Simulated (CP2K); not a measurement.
# TiCl4 (titanium tetrachloride) at GFN2-xTB

What is the energy change on altering one bond length of TiCl4 (titanium tetrachloride) at GFN2-xTB? 

Program for the calculation: CP2K 2026.2.

2 further runs of the same task are left out: 1 that didn't finish, 1 set aside as unsound or not needed.

**What is known from experiment.**

Titanium tetrachloride, TiCl₄: the free molecule in the gas

The values below describe the tetrahedral molecule in the gas phase and are all taken from reference works, so they serve as general benchmarks rather than fine tests of a calculation.

Electron diffraction gives a Ti–Cl bond length of 2.170 Å [7]. Vibrational averaging makes a length measured in this way slightly greater than that at the minimum of the potential energy, by roughly a few thousandths of an ångström.

Vibrational spectroscopy gives all four fundamentals. One compilation puts the symmetric stretch ν₁ (A₁) at 389 cm⁻¹, the doubly degenerate bend ν₂ (E) at 114 cm⁻¹, the antisymmetric stretch ν₃ (F₂) at 498 cm⁻¹ and the triply degenerate bend ν₄ (F₂) at 136 cm⁻¹ [8].

Photoelectron spectroscopy places the lowest ionisation, from chlorine 3p π orbitals, at 11.8 eV, and a second ionisation of the same orbital character at 12.78 eV [3]. Another compilation gives a vertical ionisation energy of 11.78 eV for the t₁ orbital [4], which matches the first of these within rounding. The second band, about 1.0 eV higher, is to be compared with a deeper level and not with the first ionisation energy.

Thermochemical compilations give a standard enthalpy of formation of the gas from the elements of −763.2 kJ/mol [1], and −763.161 kJ/mol at 298 K [2]. These are the same number after rounding, and the agreement need not mean independent measurements. The standard entropy of the gas at 298 K is 354.8 J/(mol K) [6].

For the electric response, the tabulated average dipole polarizability of the ground state is 16.4 × 10⁻²⁴ cm³ [5], equivalent to 16.4 Å³.

Sources

[1] a printed reference work, on standard thermodynamic data of inorganic and organic substances
[2] a printed reference work, on thermochemical data of inorganic substances
[3] a printed reference work, on electronic spectra of transition-metal halide and oxide molecules
[4] a printed reference work, on photoelectron ionization energies of small inorganic molecules
[5] a printed reference work, on average electric dipole polarizabilities of molecules
[6] a printed reference work, on thermochemistry of titanium hydride, halides, oxides, carbide, nitride
[7] a printed reference work, on gas-phase molecular structures of inorganic molecules
[8] a printed reference work, on vibrational frequencies of tetrahedral halogeno compounds

The runs below aren't set against these values.

### 1 The molecule

TiCl4: 5 atoms, total charge 0, spin state singlet. As SMILES, `[Cl][Ti]([Cl])([Cl])[Cl]`. Geometry: a GFN2-xTB relaxation, a rough one for these elements and not checked as a minimum.

Bond lengths: Cl1–Ti2 2.111 Å, Ti2–Cl3 2.112 Å, Ti2–Cl4 2.111 Å, Ti2–Cl5 2.111 Å. Angles: Cl1–Ti2–Cl3 109.5°, Cl1–Ti2–Cl4 109.5°, Cl1–Ti2–Cl5 109.5°, Cl3–Ti2–Cl4 109.4°, Cl3–Ti2–Cl5 109.5°, Cl4–Ti2–Cl5 109.5°.

### 2 A single-point energy at GFN2-xTB

qs.inp

```
&FORCE_EVAL
  METHOD QS
  &DFT
    &QS
      METHOD XTB
      EPS_DEFAULT 1.0E-10
      &XTB
        GFN_TYPE TBLITE
        &TBLITE
          METHOD GFN2
        &END TBLITE
        CHECK_ATOMIC_CHARGES F
      &END XTB
    &END QS
    ! cluster boundary conditions
    &POISSON
      PERIODIC NONE
      POISSON_SOLVER ANALYTIC
    &END POISSON
    &SCF
      SCF_GUESS ATOMIC
      EPS_SCF 1.0E-06
      MAX_SCF 150
      ADDED_MOS 4
      &DIAGONALIZATION
        ALGORITHM STANDARD
      &END DIAGONALIZATION
      &MIXING
        METHOD DIRECT_P_MIXING
        ALPHA 0.4
      &END MIXING
      &SMEAR ON
        METHOD FERMI_DIRAC
        ELECTRONIC_TEMPERATURE [K] 300
      &END SMEAR
    &END SCF
    ! extra output
    &PRINT
      &MOMENTS
        PERIODIC F
        REFERENCE COM
        MAX_MOMENT 1
      &END MOMENTS
      &MO ON
        ENERGIES T
        OCCUPATION_NUMBERS T
        NDIGITS 6
        &EACH
          QS_SCF 0
        &END EACH
        ADD_LAST NUMERIC
      &END MO
      &HIRSHFELD OFF
      &END HIRSHFELD
    &END PRINT
  &END DFT
  ! atoms, cell and kinds
  &SUBSYS
    ! box in angstrom
    &CELL
      ABC 19 19.2 19.4
      PERIODIC NONE
    &END CELL
    &COORD
      SCALED T
      Cl   0.43644184   0.47696849   0.58710851
      Ti   0.48908237   0.48051432   0.49133119
      Cl   0.57905500   0.41607109   0.49522809
      Cl   0.42094500   0.44498984   0.41289149
      Cl   0.51995079   0.58392891   0.47008892
    &END COORD
  &END SUBSYS
&END FORCE_EVAL
&GLOBAL
  PROJECT_NAME qs
  RUN_TYPE ENERGY
  PRINT_LEVEL MEDIUM
&END GLOBAL
```

Started as:

```sh
$ OMP_NUM_THREADS=1 cp2k.psmp -i qs.inp > qs.out 2>&1
```

What it wrote, shortened:

```text
CP2K| version string:                                       CP2K version 2026.2
[...]
 GLOBAL| Method name                                                        CP2K
[...]
 GLOBAL| Run type                                                         ENERGY
[...]
                             - Atoms:                                          5
[...]
                             - Spherical basis functions:                     45
[...]
 Number of electrons:                                                         32
[...]
  *** SCF run converged in    21 steps ***
[...]
  Fermi energy:                                                -0.35362260524476
[...]
 TB_DIPOLE| Moment [Debye]         -0.00213323       0.00325678      -0.00044750
 TB_DIPOLE| Derivative [a.u.]       0.00000000       0.00000000       0.00000000
[...]
 ENERGY| Total FORCE_EVAL ( QS ) energy [hartree]            -20.017008105430182
[...]
```

Run time: 0.44 s. Hardware: 1 thread of Arm Neoverse N1, shared host; peak memory 0.14 GiB.

### 3 The distorted shape, same level

job.inp

```
&GLOBAL
  PROJECT_NAME job
  RUN_TYPE ENERGY
  PRINT_LEVEL MEDIUM
&END GLOBAL

&FORCE_EVAL
  METHOD QUICKSTEP
  &DFT
    ! Quickstep
    &QS
      METHOD XTB
      EPS_DEFAULT 1.0E-10
      &XTB
        GFN_TYPE TBLITE
        &TBLITE
          METHOD GFN2
        &END TBLITE
        CHECK_ATOMIC_CHARGES F
      &END XTB
    &END QS
    &POISSON
      PERIODIC NONE
      POISSON_SOLVER ANALYTIC
    &END POISSON
    &SCF
      SCF_GUESS ATOMIC
      EPS_SCF 1.0E-06
      MAX_SCF 150
      ADDED_MOS 4
      &DIAGONALIZATION
        ALGORITHM STANDARD
      &END DIAGONALIZATION
      &MIXING
        METHOD DIRECT_P_MIXING
        ALPHA 0.4
      &END MIXING
      &SMEAR ON
        METHOD FERMI_DIRAC
        ELECTRONIC_TEMPERATURE [K] 300
      &END SMEAR
    &END SCF
    &PRINT
      &MOMENTS
        PERIODIC F
        REFERENCE COM
        MAX_MOMENT 1
      &END MOMENTS
      &MO ON
        ENERGIES T
        OCCUPATION_NUMBERS T
        NDIGITS 6
        &EACH
          QS_SCF 0
        &END EACH
        ADD_LAST NUMERIC
      &END MO
      &HIRSHFELD OFF
      &END HIRSHFELD
    &END PRINT
  &END DFT
  ! structure
  &SUBSYS
    ! vacuum box
    &CELL
      ABC 19 21.2 19.4
      PERIODIC NONE
    &END CELL
    &COORD
      SCALED T
      Cl   0.43644184   0.43231137   0.58710851
      Ti   0.48908237   0.43552269   0.49133119
      Cl   0.57905500   0.37715901   0.49522809
      Cl   0.42094500   0.40334958   0.41289149
      Cl   0.55081963   0.62284099   0.44884634
    &END COORD
  &END SUBSYS
&END FORCE_EVAL
```

Started as:

```sh
$ OMP_NUM_THREADS=1 cp2k.psmp -i job.inp > job.out 2>&1
```

What it wrote, shortened:

```text
CP2K| version string:                                       CP2K version 2026.2
[...]
 GLOBAL| Method name                                                        CP2K
[...]
 GLOBAL| Run type                                                         ENERGY
[...]
                             - Atoms:                                          5
[...]
                             - Spherical basis functions:                     45
[...]
 Number of electrons:                                                         32
[...]
  *** SCF run converged in   117 steps ***
[...]
  Fermi energy:                                                -0.36166095905209
[...]
 TB_DIPOLE| Moment [Debye]         -2.26346030      -7.65558391       1.58892396
 TB_DIPOLE| Derivative [a.u.]       0.00000000       0.00000000       0.00000000
[...]
 ENERGY| Total FORCE_EVAL ( QS ) energy [hartree]            -19.850549235086355
[...]
```

Wall time 0.7 s (1 thread of Arm Neoverse N1, shared host); peak memory 0.14 GiB.

### 4 Outcome

At GFN2-xTB:

| quantity | value |
| --- | --- |
| first shape: total energy | -20.01701 Eh |
| first shape: dipole moment (from atomic charges alone) | 0.00 D |
| first shape: HOMO energy | -12.66 eV |
| first shape: LUMO energy | -8.73 eV |
| first shape: HOMO–LUMO gap | 3.93 eV |
| distorted shape: total energy | -19.85055 Eh |
| distorted shape: dipole moment (from atomic charges alone) | 8.14 D |
| distorted shape: HOMO energy | -9.99 eV |
| distorted shape: LUMO energy | -9.72 eV |
| distorted shape: HOMO–LUMO gap | 0.27 eV |
| energy change with the Ti2–Cl5 bond stretched from 2.111 to 4.222 Å | 4.530 eV |

In words: One bond (distorted shape) is far stretched, which a spin-restricted single reference describes badly. With the Ti2–Cl5 bond stretched from 2.111 to 4.222 Å the energy rises by 4.53 eV (437 kJ/mol). A restricted reference can't describe the breaking bond well at this length. The dipole (distorted shape) comes from point charges on the atoms alone, without atomic dipoles, so it is partial.
